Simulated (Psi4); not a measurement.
**TPSS/heavy-aug-cc-pVDZ (sweep point 3) run of NClO (nitrosyl chloride)**

Aim: the vertical singlet–triplet gap of NClO (nitrosyl chloride) at TPSS/heavy-aug-cc-pVDZ (sweep point 3), from 2 runs. 

Program for the calculation: Psi4 1.11.

**Experimental background.**

Nitrosyl chloride is a bent triatomic molecule in which nitrogen is the central atom, bonded to oxygen and to chlorine. The properties below refer to the gas and are compiled values from reference works.

The Cl–N–O angle is 113.3° in the r0 structure, which is an effective geometry for the ground vibrational level [6]. The rotational constants of that level are A0 = 2.849 cm⁻¹, B0 = 0.191 cm⁻¹ and C0 = 0.179 cm⁻¹ [6]. Since B0 and C0 differ by only 0.012 cm⁻¹ while A0 is some fifteen times larger, the molecule is a near-prolate asymmetric top. Its total dipole moment is 1.9 D [5], and its first ionisation energy is 10.87 ± 0.01 eV [4].

The enthalpy of formation of the gas from the elements is 51.71 kJ/mol at 298.15 K [1]; a second work lists the standard value as 51.7 kJ/mol [3]. For the ideal gas at 0 K it is 12.83 ± 0.2 kcal/mol [2], or about 54 kJ/mol. The difference of about 2 kJ/mol between the two temperatures is in line with the heat contents involved, as the elements together take up slightly more heat on warming than the compound does. Zero-point motion makes the 0 K enthalpy higher, by roughly 0.7 kcal/mol, than the static energy difference between the molecule and its elements.

Sources

[1] a printed reference work, on standard thermodynamic data of inorganic substances
[2] a printed reference work, on enthalpies of formation of small gas molecules
[3] a printed reference work, on standard thermodynamic properties of inorganic substances
[4] a printed reference work, on gas-phase ionization energies and ion thermochemistry of chlorine compounds
[5] a printed reference work, on dielectric and surface properties of inorganic substances
[6] a printed reference work, on rotational constants and geometry of small molecules

The runs below aren't set against these values.

### Step 1. The system as given

NClO has 3 atoms, charge 0, and is taken as a singlet. SMILES: `O=NCl`. The coordinates come from a PBE0-D4/def2-TZVP relaxation.

Bond lengths: O1–N2 1.127 Å, N2–Cl3 1.944 Å. Angles: O1–N2–Cl3 113.9°.

### Step 2. The energy at TPSS/heavy-aug-cc-pVDZ (sweep point 3)

Contents of calc.in:

```
memory 1.6 GB

molecule mol {
  O      1.88987730    -0.63935104     0.97109246
  N      0.09836024    -1.13298530    -0.06772778
  Cl    -1.98823755     1.77237413    -0.90336468
  units bohr
  symmetry c1
}

set globals {
  reference rks
  puream true
  scf_type pk
  dft_radial_points 99
  dft_spherical_points 590
}

result, w = energy('tpss/heavy-aug-cc-pVDZ', return_wfn=True)
```

On the command line:

```sh
psi4 -n 1 calc.in calc.out
```

calc.out:

```text
[...]
  Running in c1 symmetry.
[...]
  Nuclear repulsion =   86.249462504847045
[...]
  Multiplicity = 1
[...]
  Nalpha       = 16
  Nbeta        = 16
[...]
    Number of basis functions: 73
[...]
   @RKS iter   1:  -590.12508353993735   -2.21784e-01   4.47554e-03 ADIIS/DIIS
[...]
   @RKS iter   8:  -590.17115725502038   -3.70544e-07   9.38938e-07 DIIS
[...]
    Orbital Energies [Eh]
    ---------------------
    Doubly Occupied:
       1A   -101.005059     2A    -19.072528     3A    -14.335410
       4A     -9.243170     5A     -7.021953     6A     -7.014804
       7A     -7.011999     8A     -1.240976     9A     -0.777733
      10A     -0.652996    11A     -0.524352    12A     -0.523170
      13A     -0.492437    14A     -0.294646    15A     -0.284039
      16A     -0.273043
[...]
  @RKS Final Energy:  -590.17115725502038
   => Energetics <=
    Nuclear Repulsion Energy =             86.2494625048470454
    One-Electron Energy =                -983.5483399009674486
    Two-Electron Energy =                 350.7622862855386074
    DFT Exchange-Correlation Energy =     -43.6345661444386579
    Empirical Dispersion Energy =           0.0000000000000000
    VV10 Nonlocal Energy =                  0.0000000000000000
    Total Energy =                       -590.1711572550203755
[...]
 Multipole Moments:
 ------------------------------------------------------------------------------------
     Multipole            Electronic (a.u.)      Nuclear  (a.u.)        Total (a.u.)
 ------------------------------------------------------------------------------------
 L = 1.  Multiply by 2.5417464519 to convert [e a0] to [Debye]
 Dipole X            :         -0.2058131            0.7519124            0.5460993
 Dipole Y            :          0.1605573           -0.5940577           -0.4335004
 Dipole Z            :          0.0000000           -0.0000000            0.0000000
 Magnitude           :                                                    0.6972424
[...]
```

Wall time 14 s (1 thread of Intel Xeon at 2.70GHz, shared host); peak memory 1.2 GiB.

### Step 3. The triplet, same level

Contents of input.inp:

```
memory 1.6 GB

molecule {
  0 3
  O      1.88987730    -0.63935104     0.97109246
  N      0.09836024    -1.13298530    -0.06772778
  Cl    -1.98823755     1.77237413    -0.90336468
  units bohr
  symmetry c1
}

set {
  basis                heavy-aug-cc-pVDZ
  reference            uks
  puream               true
  scf_type             pk
  dft_radial_points    99
  dft_spherical_points 590
  maxiter              100
}

E, wfn = energy("tpss", return_wfn=True)
```

On the command line:

```sh
psi4 -i input.inp -o input.out -n 1
```

input.out:

```text
[...]
  Running in c1 symmetry.
[...]
  Nuclear repulsion =   86.249462504847045
[...]
  Multiplicity = 3
[...]
  Nalpha       = 17
  Nbeta        = 15
[...]
    Number of basis functions: 73
[...]
   @UKS iter   1:  -589.98025250328226   -7.69533e-02   6.29438e-03 DIIS/ADIIS
[...]
   @UKS iter  10:  -590.08833566580597   -8.69990e-08   9.67278e-07 DIIS
[...]
   @S^2 Observed:                2.006842301E+00
[...]
    Orbital Energies [Eh]
    ---------------------
    Alpha Occupied:
       1A   -101.053978     2A    -19.043900     3A    -14.276205
       4A     -9.289230     5A     -7.077103     6A     -7.056667
       7A     -7.056358     8A     -1.212924     9A     -0.812995
      10A     -0.651738    11A     -0.524347    12A     -0.509232
      13A     -0.486505    14A     -0.320258    15A     -0.314206
      16A     -0.310584    17A     -0.178565
    Alpha Virtual:
      18A     -0.112522    19A      0.024433    20A      0.042375
      21A      0.057579    22A      0.064101    23A      0.091915
      24A      0.102001    25A      0.102579    26A      0.143208
[...]
  @UKS Final Energy:  -590.08833566580597
   => Energetics <=
    Nuclear Repulsion Energy =             86.2494625048470454
    One-Electron Energy =                -983.3490886734651895
    Two-Electron Energy =                 350.6912253892463696
    DFT Exchange-Correlation Energy =     -43.6799348864341823
    Empirical Dispersion Energy =           0.0000000000000000
    VV10 Nonlocal Energy =                  0.0000000000000000
    Total Energy =                       -590.0883356658059711
[...]
 Multipole Moments:
 ------------------------------------------------------------------------------------
     Multipole            Electronic (a.u.)      Nuclear  (a.u.)        Total (a.u.)
 ------------------------------------------------------------------------------------
 L = 1.  Multiply by 2.5417464519 to convert [e a0] to [Debye]
 Dipole X            :         -0.6919155            0.7519124            0.0599969
 Dipole Y            :          0.5403495           -0.5940577           -0.0537082
 Dipole Z            :          0.0000000           -0.0000000            0.0000000
 Magnitude           :                                                    0.0805245
[...]
```

It took 23 s on 1 thread of Intel Xeon at 2.70GHz, shared host; peak memory 1.2 GiB.

### Step 4. Results

At TPSS/heavy-aug-cc-pVDZ (sweep point 3):

```
                                        quantity          value
                           singlet: total energy  -590.17116 Eh
                          singlet: dipole moment         1.77 D
                            singlet: HOMO energy       -7.43 eV
                            singlet: LUMO energy       -4.74 eV
                          singlet: HOMO–LUMO gap        2.69 eV
                           triplet: total energy  -590.08834 Eh
                          triplet: dipole moment         0.20 D
     triplet: HOMO energy (highest over α and β)       -4.86 eV
                                   triplet: ⟨S²⟩          2.007
vertical energy of the triplet above the singlet       2.254 eV
```

What this shows: At this shape the triplet lies 2.25 eV (217 kJ/mol) above the singlet.
